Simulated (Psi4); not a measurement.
# OMP2/def2-TZVP (density fitting for correlation) run of SiH3Br (SMILES [SiH3]Br)

Aim: the vertical ionisation energy of SiH3Br at OMP2/def2-TZVP (density fitting for correlation), from 2 runs. 

The calculation is run with Psi4 1.11.

1 further run of the same task is left out (set aside as unsound or not needed).

**Experimental background.**

All values here refer to gaseous SiH₃Br and are taken from reference compilations.

Microwave spectroscopy gives the Si–Br bond length. One compilation lists 2.210 Å [4]; another lists 2.209 Å [3], an old value that is labelled as an equilibrium length but is probably an effective one. An effective length includes zero-point motion and would normally exceed the minimum-energy distance by a few thousandths of an ångström, more than the difference between the two entries.

Four of the molecule's six fundamentals, all from vibrational spectroscopy, are given here. The two Si–H stretches nearly coincide, with the symmetric ν₁ (a₁) at 2200 cm⁻¹ and the degenerate ν₄ (e) at 2196 cm⁻¹ [2]. The symmetric SiH₃ deformation ν₂ (a₁) lies at 930 cm⁻¹, and the Si–Br stretch ν₃ (a₁) at 430 cm⁻¹ [2]. These are observed transitions, not harmonic frequencies. Anharmonicity matters most for the Si–H stretches, whose harmonic wavenumbers lie higher by roughly 80 cm⁻¹, far more than the separation of ν₁ and ν₄.

Gas-phase measurement of the electric dipole moment gives a total of 1.33 ± 0.03 D [1].

Photoelectron spectroscopy of the gas gives a Si 2p binding energy of 108.0 eV [5], quoted as one energy for the 2p level as a whole.

Sources

[1] a printed reference work, on gas-phase electric dipole moments of inorganic molecules
[2] a printed reference work, on vibrational frequencies of small polyatomic molecules
[3] a printed reference work, on microwave rotational spectra and molecular bond lengths
[4] a printed reference work, on gas-phase molecular structures of inorganic molecules
[5] a printed reference work, on core-level binding energies from photoelectron spectroscopy

The runs below aren't set against these values.

### Step 1. The system as given

SiH3Br has 5 atoms, charge 0, and is taken as a singlet. SMILES: `[SiH3]Br`. The coordinates come from a PBE0-D4/def2-TZVP relaxation.

Bond lengths: Si1–Br2 2.219 Å, Si1–H3 1.481 Å, Si1–H4 1.481 Å, Si1–H5 1.481 Å. Angles: Br2–Si1–H3 108.4°, Br2–Si1–H4 108.4°, Br2–Si1–H5 108.4°, H3–Si1–H4 110.5°, H3–Si1–H5 110.5°, H4–Si1–H5 110.5°.

### Step 2. A single-point energy at OMP2/def2-TZVP (density fitting for correlation)

File input.in:

```
memory 2200 mb

molecule m {
  0 1
  Si    -0.147420     0.056100    -0.043220
  Br     1.853020    -0.705130     0.543250
  H     -1.064550    -0.105170     1.107850
  H     -0.625550    -0.731350    -1.202270
  H     -0.015510     1.485560    -0.405610
  symmetry c1
}

set {
  basis def2-TZVP
  puream true
  e_convergence 1e-09
  d_convergence 1e-08
  scf_type pk
  num_frozen_docc 14
}

E = energy('omp2')
```

The run is started by

```console
$ psi4 -i input.in -o input.out -n 1
```

input.out:

```text
[...]
  Running in c1 symmetry.
[...]
  Nuclear repulsion =  150.830234135502508
[...]
  Multiplicity = 1
[...]
  Nalpha       = 26
  Nbeta        = 26
[...]
    Number of basis functions: 103
[...]
   @RHF iter   1: -2862.92329997376601   -1.85598e+00   1.17236e-02 DIIS/ADIIS
[...]
   @RHF iter  10: -2863.14887161993556   -4.00178e-11   8.16347e-09 DIIS
[...]
    Orbital Energies [Eh]
    ---------------------
    Doubly Occupied:
       1A   -490.015195     2A    -68.820462     3A    -65.158244
       4A    -58.513025     5A    -58.512283     6A    -58.512283
       7A     -9.831980     8A     -7.442495     9A     -7.438351
      10A     -7.438351    11A     -6.167255    12A     -4.274067
      13A     -4.273022    14A     -4.273022    15A     -3.184268
      16A     -3.182120    17A     -3.182120    18A     -3.177094
      19A     -3.177094    20A     -1.016725    21A     -0.726570
      22A     -0.519951    23A     -0.519949    24A     -0.492677
      25A     -0.419645    26A     -0.419645
[...]
  @RHF Final Energy: -2863.14887161993556
   => Energetics <=
    Nuclear Repulsion Energy =            150.8302341355025078
    One-Electron Energy =               -4286.5824277518559029
    Two-Electron Energy =                1272.6033219964176624
    Total Energy =                      -2863.1488716199355622
[...]
 Multipole Moments:
 ------------------------------------------------------------------------------------
     Multipole            Electronic (a.u.)      Nuclear  (a.u.)        Total (a.u.)
 ------------------------------------------------------------------------------------
 L = 1.  Multiply by 2.5417464519 to convert [e a0] to [Debye]
 Dipole X            :          9.5364057          -10.0739417           -0.5375360
 Dipole Y            :         -3.6288945            3.8334458            0.2045513
 Dipole Z            :          2.7957816           -2.9533757           -0.1575941
 Magnitude           :                                                    0.5963406
[...]
	Warning: cc_lambda option is changed to TRUE
	For this residual convergence, default PCG convergence is:     1.00e-07
[...]
	DF-MP2 Total Energy (a.u.)         : -2863.54430617000025
[...]
	DF-MP2 Total Energy (a.u.)         : -2863.54873447410500
[...]
	DF-OMP2 Total Energy (a.u.)        : -2863.54873447410637
[...]
```

Run time: 77 s. Hardware: 1 thread of Intel Xeon Platinum 8259CL at 2.50GHz (Skylake/Cascade Lake), shared host; peak memory 0.45 GiB.

### Step 3. The doublet cation

File job.py:

```python
import psi4

psi4.set_memory('2200 MB')
psi4.set_num_threads(1)
psi4.core.set_output_file('output.dat', False)

mol = psi4.geometry("""
1 2
Si    -0.147420     0.056100    -0.043220
Br     1.853020    -0.705130     0.543250
H     -1.064550    -0.105170     1.107850
H     -0.625550    -0.731350    -1.202270
H     -0.015510     1.485560    -0.405610
units angstrom
symmetry c1
no_reorient
no_com
""")

options = {'reference': 'uhf', 'puream': True, 'e_convergence': 1e-09, 'd_convergence': 1e-08, 'scf_type': 'pk', 'num_frozen_docc': 14, 'maxiter': 100}
psi4.set_options(options)

energy_value, wavefunction = psi4.energy("omp2/def2-TZVP", molecule=mol, return_wfn=True)
print(f'omp2/def2-TZVP energy: {energy_value:.10f} Eh')
for k, v in sorted(psi4.core.scalar_variables().items()):
    print(f'{k:45s} {v:18.10f}')
```

The run is started by

```console
$ python job.py
```

output.dat:

```text
[...]
  Running in c1 symmetry.
[...]
  Nuclear repulsion =  150.830234135502508
[...]
  Multiplicity = 2
[...]
  Nalpha       = 26
  Nbeta        = 25
[...]
    Number of basis functions: 103
[...]
   @UHF iter   1: -2862.51765210132453   -1.45033e+00   1.13174e-02 ADIIS/DIIS
[...]
   @UHF iter  18: -2862.77731146972383   -5.91172e-12   3.93535e-09 DIIS
[...]
   @S^2 Observed:                7.607582979E-01
[...]
    Orbital Energies [Eh]
    ---------------------
    Alpha Occupied:
       1A   -490.368680     2A    -69.030150     3A    -65.509042
       4A    -58.869281     5A    -58.862193     6A    -58.861497
       7A    -10.184828     8A     -7.807469     9A     -7.787450
      10A     -7.783451    11A     -6.379778    12A     -4.486703
      13A     -4.484531    14A     -4.484352    15A     -3.541200
      16A     -3.538253    17A     -3.533480    18A     -3.521516
      19A     -3.521406    20A     -1.371692    21A     -0.953862
      22A     -0.822761    23A     -0.776939    24A     -0.764247
      25A     -0.704141    26A     -0.685991
    Alpha Virtual:
[...]
  @UHF Final Energy: -2862.77731146972383
   => Energetics <=
    Nuclear Repulsion Energy =            150.8302341355025078
    One-Electron Energy =               -4271.0100000618676859
    Two-Electron Energy =                1257.4024544566409531
    Total Energy =                      -2862.7773114697238270
  UHF NO Occupations:
  HONO-2 :   24  A 1.9991355
  HONO-1 :   25  A 1.9963052
[...]
 Multipole Moments:
 ------------------------------------------------------------------------------------
     Multipole            Electronic (a.u.)      Nuclear  (a.u.)        Total (a.u.)
 ------------------------------------------------------------------------------------
 L = 1.  Multiply by 2.5417464519 to convert [e a0] to [Debye]
 Dipole X            :       -113.5969761          115.4362069            1.8392308
 Dipole Y            :         43.2156445          -43.9268917           -0.7112471
 Dipole Z            :        -33.2696616           33.8424249            0.5727633
 Magnitude           :                                                    2.0534606
[...]
	Warning: cc_lambda option is changed to TRUE
	For this residual convergence, default PCG convergence is:     1.00e-07
[...]
	DF-SCS-MP2 Total Energy (a.u.)     : -2863.12976685884450
	DF-SOS-MP2 Total Energy (a.u.)     : -2863.12681894192428
[...]
	DF-SCS-OMP2 Total Energy (a.u.)    : -2863.13383883930737
	DF-SOS-OMP2 Total Energy (a.u.)    : -2863.10190775226147
	DF-SCS(N)-OMP2 Total Energy (a.u.) : -2862.93828693981413
[...]
	DF-OMP2 Total Energy (a.u.)        : -2863.14233152135739
[...]
```

It took 3 min on 1 thread of Intel Xeon Platinum 8259CL at 2.50GHz (Skylake/Cascade Lake), shared host; peak memory 0.45 GiB.

### Step 4. Summary of results

At OMP2/def2-TZVP (density fitting for correlation), 14 core orbitals frozen:

| quantity | value |
| --- | --- |
| singlet SiH3Br: total energy | -2863.54873 Eh |
| singlet SiH3Br: HOMO energy (Hartree–Fock orbitals) | -11.42 eV |
| singlet SiH3Br: LUMO energy (Hartree–Fock orbitals) | 2.84 eV |
| singlet SiH3Br: HOMO–LUMO gap (Hartree–Fock orbitals) | 14.26 eV |
| singlet SiH3Br: correlation energy (14 core orbitals frozen) | -399.9 mEh |
| doublet cation: total energy | -2863.14233 Eh |
| doublet cation: HOMO energy (Hartree–Fock orbitals) (highest over α and β) | -18.41 eV |
| doublet cation: LUMO energy (Hartree–Fock orbitals) (lowest over α and β) | -8.88 eV |
| doublet cation: correlation energy (14 core orbitals frozen) | -365.0 mEh |
| doublet cation: ⟨S²⟩ of the reference determinant | 0.761 |
| vertical ionisation energy (to the doublet cation) | 11.059 eV |

What this shows: Removing an electron at fixed nuclei costs 11.06 eV (255 kcal/mol).
